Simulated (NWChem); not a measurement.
# CuF (fluorocopper) at 4 levels

Aim: a comparison of 4 runs (HF/3-21G, M06-2X/def2-TZVPP, SVWN5/def2-TZVPP, CCSD(T)/def2-TZVPP) of CuF (fluorocopper). 

The calculation is run with NWChem 7.3.0.

9 further runs of the same task are left out: 8 that didn't finish, 1 set aside as unsound or not needed. Runs told in other sessions of the task aren't counted.

**What is known from experiment.**

The values describe the isolated diatomic molecule, in its X ¹Σ⁺ ground state, and all come from reference works.

The equilibrium bond length is given as 1.745 Å [2] and 1.743 Å [3], both from spectroscopy. A third compilation has 1.749 Å [4], an old value that later measurements have replaced with one near 1.745 Å. The first two are equilibrium distances, so they can be set directly beside the minimum of a computed potential curve, to within a few thousandths of an ångström.

The harmonic stretching frequency is 621.55 cm⁻¹ in one compilation [2] and 622.65 cm⁻¹ for ⁶³Cu¹⁹F in another [3]. Both compare with a computed harmonic frequency, without an anharmonic correction; agreement closer than one or two cm⁻¹ carries no weight.

The bond energy is the least settled quantity. One source gives an experimental value of 103 kcal/mol [5], another 88 ± 10 kcal/mol [4]. The lower figure is old, and later measurements are higher, so 103 kcal/mol is the better reference, though only for a coarse check.

The first ionization energy is 10.15 ± 0.02 eV, from work of 1980 [1]. It is best compared with the difference in total energy between the cation and the neutral molecule, not with an orbital energy.

Sources

[1] a printed reference work, on gas-phase ionization energies and ion formation enthalpies
[2] a printed reference work, on spectroscopic constants of ground-state diatomic molecules
[3] a printed reference work, on spectroscopic constants of diatomic molecules
[4] a printed reference work, on bonding in diatomic transition metal molecules
[5] a printed reference work, on polar covalence and bond energies of gaseous halides

The runs below aren't set against these values.

**1. The structure to begin with**

CuF: 2 atoms, total charge 0, spin state singlet. As SMILES, `[F][Cu]`. The F1–Cu2 distance was set to 2.647 Å, away from the relaxed value.

Bond lengths: F1–Cu2 2.647 Å.

**2. The energy at HF/3-21G (run 1)**

Contents of run.py:

```python
from ase import Atoms
from ase.calculators.nwchem import NWChem

system = Atoms(['F', 'Cu'], positions=[
    [1.501988, -0.537869, 0.754144],
    [-0.751010, 0.268940, -0.377080],
])

calc = NWChem(
    label='cuf',
    theory='scf',
    memory='2200 mb',
    basis='3-21G',
    basispar='spherical bse',
    scf={'nopen': '0', 'rhf': None, 'thresh': '1e-08', 'maxiter': '80'},
    task='energy',
)
system.calc = calc

print(f"energy = {system.get_potential_energy():.6f} eV")
print("dipole (e A):", system.get_dipole_moment().round(4))
```

On the command line:

```
$ export ASE_NWCHEM_COMMAND="nwchem PREFIX.nwi > PREFIX.nwo"
$ python run.py
```

Standard output:

```text
energy = -47060.612661 eV
dipole (e A): [-1.4863  0.5322 -0.7463]
```

The calculator wrote cuf.nwi:

```
title "cuf"

permanent_dir cuf

scratch_dir cuf

start cuf

geometry units angstrom nocenter noautosym noautoz
  F  1.5019880000000001e+00 -5.3786900000000004e-01 7.5414400000000004e-01
  Cu -7.5100999999999996e-01 2.6894000000000001e-01 -3.7708000000000003e-01
end

memory 2200 mb

basis spherical bse noprint
   * library 3-21G
end

scf
  nopen 0
  rhf
  thresh 1e-08
  maxiter 80
end

task scf energy
```

cuf.nwo:

```text
Northwest Computational Chemistry Package (NWChem) 7.3.0
             --------------------------------------------------------

           Job information
           ---------------

    nwchem branch   = 7.3.0
    use scalapack   = T
    input           = cuf.nwi
    prefix          = cuf.
    data base       = cuf/cuf.db
    status          = startup
    nproc           =        1

           Memory information
           ------------------

[... 5 lines left out ...]
    hardfail = no
[... 82 lines left out ...]
 1-e energy   =   -2519.582578
[... 9 lines left out ...]
 Convergence threshold     :          1.000E-08
[... 20 lines left out ...]
       Final RHF  results
[... 4 lines left out ...]
      Two-electron energy =    740.978927005222
[... 38 lines left out ...]
                       ROHF Final Molecular Orbital Analysis
[... 175 lines left out ...]
       Multipole analysis of the density wrt the origin
       ------------------------------------------------

     L   x y z        total         open         nuclear
     -   - - -        -----         ----         -------
     0   0 0 0     -0.000000      0.000000     38.000000

     1   1 0 0     -2.808689      0.000000    -15.611779
[... 8 lines of this table left out ...]
     2   0 0 2    -13.230074      0.000000     33.004094

 Task  times  cpu:        3.3s     wall:        3.3s
 Total times  cpu:        3.3s     wall:        3.3s
```

Wall time 4.5 s (1 thread of Intel Xeon Platinum 8259CL at 2.50GHz (Skylake/Cascade Lake), shared host); peak memory 0.099 GiB.

**3. A single-point energy at M06-2X/def2-TZVPP (run 2)**

Contents of sp.nw:

```
start sp
title "CuF"
memory stack 880 mb heap 220 mb global 1100 mb
geometry noautosym nocenter noautoz
  F      1.501988    -0.537869     0.754144
  Cu    -0.751010     0.268940    -0.377080
end
basis spherical bse
  * library def2-TZVPP
end
dft
  xc m06-2x
  grid fine
  convergence energy 1e-08
  iterations 100
  mulliken
end
task dft energy
```

On the command line:

```
$ nwchem sp.nw > sp.out
```

Standard output:

```text
[...]
          Wavefunction type:  closed shell.
          No. of atoms     :     2
          No. of electrons :    38
[...]
          Charge           :     0
          Spin multiplicity:     1
[...]
          AO basis - number of functions:    95
[...]
              XC Information
              --------------
                       M06-2X Method XC Functional
                     Hartree-Fock (Exact) Exchange  0.540
                        M06-2X Exchange Functional  1.000
                      M06-2X Correlation Potential  1.000
[...]
 d= 0,ls=0.0,diis     1  -1740.0393797949 -1.79D+03  1.96D-02  3.10D+00     3.4
[...]
 d= 0,ls=0.5,diis    30  -1740.2455301778 -7.94D-09  6.68D-07  3.87D-08    68.8
         Total DFT energy =    -1740.245530182031
      One electron energy =    -2531.986290420013
           Coulomb energy =      817.197536920639
    Exchange-Corr. energy =      -77.634814849909
 Nuclear repulsion energy =       52.178038167251
[...]
      Total Density - Mulliken Population Analysis
     ---------------------------------------------
    Atom       Charge   Shell Charges
 -----------   ------   -------------------------------------------------------
    1 F    9     9.66   0.77  1.20  0.62  0.93  0.47  2.23  2.05  1.39  0.00  0.00  0.00
    2 Cu  29    28.34   2.00  2.00  1.18  0.81  0.22  0.03  5.99  4.79  1.21  0.03  0.06  5.55  3.13  1.26  0.08  0.00  0.00  0.00
[...]
```

It took 72 s on 1 thread of Intel Xeon Platinum 8259CL at 2.50GHz (Skylake/Cascade Lake), shared host; peak memory 0.13 GiB.

Run 3 isn't shown in full; the table further down has it.

**4. The energy at CCSD(T)/def2-TZVPP (run 4)**

Contents of cuf.xyz:

```xyz
2

F      1.501988    -0.537869     0.754144
Cu    -0.751010     0.268940    -0.377080
```

Contents of cuf.nw:

```
start cuf
memory 2200 mb
charge 0

geometry units angstroms noautosym nocenter noautoz
  load format xyz cuf.xyz
end

basis spherical bse
  F library def2-TZVPP
  Cu library def2-TZVPP
end

scf
  thresh 1e-08
  maxiter 80
end

ccsd
  freeze core 6
  maxiter 60
end

task ccsd(t) energy
```

On the command line:

```
$ nwchem cuf.nw > cuf.out
```

Standard output:

```text
[...]
  functions       =    95
[...]
  wavefunction    = RHF
[...]
         Total SCF energy =  -1738.351234599800
      One-electron energy =  -2533.416746585386
      Two-electron energy =    742.887473818334
 Nuclear repulsion energy =     52.178038167252
        Time for solution =     51.1s
[...]
 Total MP2 energy:          -1739.438080690154948
[...]
             energy      energy      error      ampl     ampl      Block
                                                time     time      time
[...]
 Total CCSD energy:          -1739.334347564221844
[...]
 Total CCSD+T(CCSD) energy:          -1739.370696814982921
[...]
 Total CCSD(T) energy:               -1739.361909184257911
[...]
```

Wall time 9.2 min (1 thread of Intel Xeon Platinum 8259CL at 2.50GHz (Skylake/Cascade Lake), shared host); peak memory 0.35 GiB.

**5. The series**

```csv
run,level,iteration cap,module,energy (Eh),dipole moment (D) of the reference,HOMO energy (eV),LUMO energy (eV),wall time
1,HF/3-21G,80,scf,-1729.445631,8.39,-8.99,-0.39,4.5 s
2,M06-2X/def2-TZVPP,100,dft,-1740.245530,9.13,-8.62,-3.71,72 s
3,SVWN5/def2-TZVPP,100,dft,-1736.935640,6.94,-6.07,-5.44,97 s
4,CCSD(T)/def2-TZVPP,80,ccsd(t),-1739.361909,–,-10.47,-1.29,9.2 min
```

**6. Outcome**

```
                                          quantity           value
                               run 4: total energy  -1739.36191 Eh
        run 4: HOMO energy (Hartree–Fock orbitals)       -10.47 eV
        run 4: LUMO energy (Hartree–Fock orbitals)        -1.29 eV
      run 4: HOMO–LUMO gap (Hartree–Fock orbitals)         9.18 eV
run 4: correlation energy (6 core orbitals frozen)     -1010.7 mEh
                             run 4: (T) correction      -27.56 mEh
```

Over runs 1, 2, 3 the dipole moment (its size) runs from 6.94 D (SVWN5/def2-TZVPP) to 9.13 D (M06-2X/def2-TZVPP). Over runs 1, 2, 3 the HOMO–LUMO gap runs from 0.63 eV (SVWN5/def2-TZVPP) to 8.61 eV (HF/3-21G). The two ends differ in method and basis. Totals of different functionals can't be ranked against each other. In all runs a closed-shell determinant meets a far-stretched bond; if it breaks into open shells, such a determinant describes it badly, and no broken-symmetry solution was shown. All runs together took 12 min, the longest 9.2 min.
